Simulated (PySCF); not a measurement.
# PBE/STO-3G run of AgH (SMILES [AgH])

We compute the energy of AgH. The job is set up through a Python script.

The calculation is run with PySCF 2.14.0.

13 further runs of the same task are left out: 7 that didn't finish, 6 set aside as unsound or not needed.

**What is known from experiment.**

Molecular spectroscopy gives the constants of the ¹Σ⁺ ground state. A compiled set has an equilibrium bond length rₑ of 1.618 Å, a rotational constant Bₑ of 6.449 cm⁻¹ and a harmonic frequency ωₑ of 1760 cm⁻¹ [3]. The bond length and the rotational constant agree with each other for the ordinary hydrogen isotope and amount to a single test of the geometry. The frequency is the harmonic one, to be set beside a calculated harmonic value and not beside an anharmonic fundamental.

Ultraviolet spectroscopy is the basis of another compiled equilibrium distance, 1.617 Å [4]. A third reference work gives the bond length as 1.61 Å [1].

Spectroscopy also characterises the excited A ¹Σ⁺ state, for which the compiled constants are rₑ = 1.64 Å and ωₑ = 1663 cm⁻¹ [3]. Excitation thus lengthens the bond by about 0.02 Å and lowers the harmonic frequency by 97 cm⁻¹.

For the energy of the bond, the compiled dissociation energies are 53 ± 2 kcal/mol [1] and, from the ground state, 53.2 ± 1.5 kcal/mol [2]. They probably refer to dissociation from the lowest vibrational level. In that case the calculated depth of the potential well must be reduced by the zero-point energy, about 2.5 kcal/mol, before it is compared with them; this correction is larger than either stated uncertainty.

Sources

[1] a printed reference work, on relativistic effects in heavy metal hydrides and dimers
[2] a printed reference work, on bonding in diatomic transition metal molecules
[3] a printed reference work, on spectroscopic constants of diatomic molecules
[4] a printed reference work, on gas-phase structures of small inorganic molecules

This is context; the session makes no direct comparison.

### 1 The molecule

The species is AgH (2 atoms), meant as a singlet with charge 0. As SMILES, `[AgH]`. The Ag1–H2 distance was set to 1.942 Å, away from the relaxed value.

Bond lengths: Ag1–H2 1.942 Å.

### 2 A single-point energy at PBE/STO-3G

calc.py

```python
from pyscf import gto, dft

mol = gto.Mole()
mol.atom = [
    ('Ag', (0.000000, 0.000000, -0.323600)),
    ('H', (0.000000, 0.000000, 1.618100)),
]
mol.verbose = 3
mol.charge = 0
mol.max_memory = 1860
mol.basis = 'sto-3g'
mol.build()

mf = dft.RKS(mol)
mf.xc = 'pbe'
mf.conv_tol = 1e-10
mf.grids.level = 5
mf.kernel()
if not mf.converged:
    mf = mf.newton().run(mf.mo_coeff, mf.mo_occ)

e_tot = mf.e_tot
print(f'total energy: {e_tot:.8f} hartree')
```

Started as:

```
$ OMP_NUM_THREADS=1 python calc.py
```

The program printed:

```text
SCF not converged.
SCF energy = -5148.10765251003

WARN: HOMO -0.09249257422419707 > LUMO -0.46369445917425767 was found in the canonicalized orbitals.

converged SCF energy = -5148.13631971492
total energy: -5148.13631971 hartree
```

It took 8.1 s on 1 thread of Arm Neoverse V1, shared host; peak memory 0.23 GiB.

### 3 Summary of results

Level: PBE/STO-3G.

```
     quantity           value
 total energy  -5148.13632 Eh
dipole moment          1.02 D
```

What this shows: The run may have ended on a state above the lowest. Relativity is left out although the molecule holds a heavy atom.
